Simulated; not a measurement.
**One shape, several levels: PH (SMILES [PH])**

Aim: a comparison of 6 runs (U-revPBE/cc-pVTZ, U-wB97M-V/cc-pVTZ, U-wB97X/cc-pVTZ, UBHLYP/cc-pVTZ, RPA@PBE0/cc-pVTZ, UCCSD(T)/cc-pVTZ) of PH. 

The results are computed with an electronic-structure code.

30 further runs of the same task are left out: 30 set aside as unsound or not needed.

**Experimental background.**

The values here are for the free PH radical in the gas phase and its deuterated form PD, all taken from reference works. For the X ³Σ⁻ ground state, an equilibrium P–H bond length of 1.422 Å is tabulated [2]. Rotational analysis of the emission bands of ³¹P²H gives r₀ = 1.429 Å in the same state and 1.461 Å in the excited A ³Π state [3], so the bond lengthens by 0.032 Å on excitation. The r₀ values are effective lengths for the lowest vibrational level and include zero-point motion, which makes them longer than the equilibrium length by roughly 0.01 Å.

The rotational constants B₀, from the electronic emission spectrum, are 8.412 cm⁻¹ (X ³Σ⁻) and 8.025 cm⁻¹ (A ³Π) for ³¹P¹H, and 4.363 and 4.175 cm⁻¹ for the same two states of ³¹P²H [3]. Deuteration nearly halves B₀ because it almost doubles the reduced mass, while the drop from X to A in both isotopologues reflects the longer bond of the excited state. These constants also refer to the lowest vibrational level, and so lie slightly below the equilibrium constants.

The harmonic frequency ωₑ of the ground state is tabulated as 2380 cm⁻¹ [2], but this is an old value, and later measurements give about 2365 cm⁻¹. The electron affinity of the neutral radical is 1.03 eV [1].

Sources

[1] a printed reference work, on molecular dipole moments, polarizabilities and electron affinities
[2] a printed reference work, on ab initio calculations of small molecule properties
[3] a printed reference work, on spectroscopic constants of diatomic molecules

The runs below aren't set against these values.

### 1 Starting point

PH has 2 atoms, charge 0, and is taken as a triplet. SMILES: `[PH]`. The P1–H2 distance was set to 1.643 Å, away from the relaxed value.

Bond lengths: P1–H2 1.643 Å.

### 2 A single-point energy at U-revPBE/cc-pVTZ (run 1)

Contents of molecule.yaml:

```yaml
crystal:
  periodic: [false, false, false]
  atoms:
    - {symbol: P, position_ang: [-0.000000, -0.000000, -0.228820]}
    - {symbol: H, position_ang: [0.000000, 0.000000, 1.413680]}
basis:
  gaussian:
    orbitals: cc-pVTZ
magnetization:
  spin_polarized: true
  initial_magnetization: 2
hamiltonian:
  xc: {name: revPBE}
accuracy: high
output: {orbitals: {seedname: orbitals}}
```

Run with:

```
$ dft run molecule.yaml --threads 1 --pin off --max-ram 3480MiB --events-out events.jsonl --progress --plain --runs-dir runs
```

Standard output:

```text
Warning: RAYON_NUM_THREADS=1 ignored (pool sized by the plan → 1); use --threads N
Functional definition: revPBE
  name "revPBE"
  parameter kappa = 1.245
  parameter beta = 0.06672455060314922
  exchange = pbe_x(kappa = kappa, mu = beta*pi^2/3)
  correlation = pbe_c(beta = beta)
611 factors; integrals over basis functions are off by at most 3.8e-9 eV
mean field evaluation 1: about -9301.0189 eV, gradient 5.6e0 eV
mean field evaluation 2: about -9301.1437 eV, gradient 4.1e0 eV
mean field evaluation 4: about -9301.3019 eV, gradient 4.8e-1 eV
mean field evaluation 8: about -9301.3003 eV, gradient 4.0e-3 eV
mean field evaluation 16: about -9301.3003 eV, gradient 9.4e-7 eV
mean field -9301.30033201 eV, -341.8164825535 hartree, gradient 4.9e-8 eV, S^2 2.008109; 0 other end points of the search recorded, 0 dependent functions left out
reference -9301.30033484 eV, -341.8164826575 hartree; 9, 7 occupied and 39, 41 virtual orbitals, 611 factors
Total energy: -9301.30033484 eV, -341.8164826575 hartree
```

Run time: 1.1 s. Hardware: 1 thread of Arm Neoverse V2, shared host; peak memory 0.099 GiB.

### 3 The energy at U-wB97M-V/cc-pVTZ (run 2)

Contents of run.yaml:

```yaml
basis:
  gaussian:
    orbitals: cc-pVTZ
crystal:
  periodic: [false, false, false]
  atoms:
    - {symbol: P, position_ang: [-0.000000, -0.000000, -0.228820]}
    - {symbol: H, position_ang: [0.000000, 0.000000, 1.413680]}
output:
  orbitals: {seedname: orbitals}
hamiltonian:
  xc: {name: wB97M-V}
magnetization:
  spin_polarized: true
  initial_magnetization: 2
accuracy: high
```

Run with:

```
$ dft run run.yaml --threads 1 --pin off --max-ram 3480MiB --events-out events.jsonl --progress --plain --runs-dir runs
```

Standard output, cut to the lines that bear on the results:

```text
Warning: RAYON_NUM_THREADS=1 ignored (pool sized by the plan → 1); use --threads N
Functional definition: wB97M-V
  name "wB97M-V"
[...]
  gx(w, u) = 1 - cx + cx01*u + cx10*w
  gss(w, u) = css00 + css04*u^4 + css10*w + css20*w^2 + css43*w^4*u^3
  gos(w, u) = cos00 + cos10*w + (cos20 + cos21*u)*w^2 + (cos60 + cos61*u)*w^6
[...]
      + integral(e_c_pw_mod_opposite_spin*gos(b97_w_opposite, b97_u_opposite)) + vv10(b, c)
611 factors; integrals over basis functions are off by at most 3.8e-9 eV
170 factors; integrals over basis functions are off by at most 2.7e-9 eV
[...]
mean field -9302.16236778 eV, -341.8481617837 hartree, gradient 1.5e-8 eV, S^2 2.005197; 0 other end points of the search recorded, 0 dependent functions left out
reference -9302.16237034 eV, -341.8481618778 hartree; 9, 7 occupied and 39, 41 virtual orbitals, 611 factors
Total energy: -9302.16237034 eV, -341.8481618778 hartree
```

Run time: 8.1 s. Hardware: 1 thread of Arm Neoverse V2, shared host; peak memory 0.28 GiB.

### 4 A single-point energy at U-wB97X/cc-pVTZ (run 3)

Contents of in.yaml:

```yaml
crystal:
  periodic: [false, false, false]
  atoms:
    - {symbol: P, position_ang: [-0.000000, -0.000000, -0.228820]}
    - {symbol: H, position_ang: [0.000000, 0.000000, 1.413680]}
basis:
  gaussian: {orbitals: cc-pVTZ}
total_charge: 0
magnetization: {spin_polarized: true, initial_magnetization: 2}
hamiltonian: {xc: {name: wB97X}}
accuracy: high
output: {orbitals: {seedname: orbitals}}
```

Run with:

```
$ dft run in.yaml --threads 1 --pin off --max-ram 3480MiB --events-out events.jsonl --progress --plain --runs-dir runs
```

Standard output, cut to the lines that bear on the results:

```text
Warning: RAYON_NUM_THREADS=1 ignored (pool sized by the plan → 1); use --threads N
Functional definition: wB97X
  name "wB97X"
[...]
      + exact_x_lr(omega)
[...]
      + integral(e_c_pw_opposite_spin*poly(b97_u_opposite, 1, cos1, cos2, cos3, cos4))
611 factors; integrals over basis functions are off by at most 3.8e-9 eV
170 factors; integrals over basis functions are off by at most 2.7e-9 eV
[...]
mean field -9302.65978412 eV, -341.8664414972 hartree, gradient 4.7e-8 eV, S^2 2.008107; 0 other end points of the search recorded, 0 dependent functions left out
reference -9302.65978303 eV, -341.8664414571 hartree; 9, 7 occupied and 39, 41 virtual orbitals, 611 factors
Total energy: -9302.65978303 eV, -341.8664414571 hartree
```

Run time: 5.7 s. Hardware: 1 thread of Arm Neoverse V2, shared host; peak memory 0.23 GiB.

Runs 4 to 5 aren't shown in full; the table further down has their settings and results.

### 5 A single-point energy at UCCSD(T)/cc-pVTZ (run 6)

Contents of input.yaml:

```yaml
crystal:
  periodic: [false, false, false]
  atoms:
    - {symbol: P, position_ang: [-0.000000, -0.000000, -0.228820]}
    - {symbol: H, position_ang: [0.000000, 0.000000, 1.413680]}
basis:
  gaussian: {orbitals: cc-pVTZ}
magnetization: {spin_polarized: true, initial_magnetization: 2}
correlation: {method: ccsd_t, frozen_orbitals: {H: 0, P: 5}}
accuracy: high
scf: {omitted_lower_state_checks: [cluster_reference, increment]}
```

Run with:

```
$ dft run input.yaml --threads 1 --pin off --max-ram 3480MiB --events-out events.jsonl --progress --plain --runs-dir runs
```

Standard output:

```text
Warning: RAYON_NUM_THREADS=1 ignored (pool sized by the plan → 1); use --threads N
[... 11 lines left out ...]
5 core orbitals not correlated: weight in the atoms' cores, before any rotation towards them, 1.000 or more for the frozen orbitals, at most 0.000 for the correlated occupied ones
[... 25 lines left out ...]
Total energy: -9290.52711368 eV, -341.4205740824 hartree
Checks for a lower state left out: cluster_reference, increment
```

Wall time 0.9 s (1 thread of Arm Neoverse V2, shared host); peak memory 0.15 GiB.

### 6 All runs side by side

| run | level | frozen core orbitals | energy (Eh) | HOMO energy (eV) | LUMO energy (eV) | ⟨S²⟩ | wall time |
| --- | --- | --- | --- | --- | --- | --- | --- |
| 1 | U-revPBE/cc-pVTZ | – | -341.816483 | -6.15 | -3.82 | 2.008 | 1.1 s |
| 2 | U-wB97M-V/cc-pVTZ | – | -341.848162 | -9.26 | -1.00 | 2.005 | 8.1 s |
| 3 | U-wB97X/cc-pVTZ | – | -341.866441 | -9.69 | -1.12 | 2.008 | 5.7 s |
| 4 | UBHLYP/cc-pVTZ | – | -341.878348 | -8.38 | -1.96 | 2.009 | 1.2 s |
| 5 | RPA@PBE0/cc-pVTZ | 5 | -341.482060 | – | – | 2.010 | 1.4 s |
| 6 | UCCSD(T)/cc-pVTZ | 5 | -341.420574 | – | – | 2.027 | 0.9 s |

### 7 Summary of results

| quantity | value |
| --- | --- |
| run 6: total energy | -341.42057 Eh |
| run 6: correlation energy (5 core orbitals frozen) | -137.9 mEh |
| run 6: (T) correction | -4.93 mEh |
| run 6: ⟨S²⟩ of the reference determinant | 2.027 |
| run 6: T1 diagnostic | 0.018 |

Totals of different functionals can't be ranked against each other. All runs together took 18 s, the longest 8.1 s.
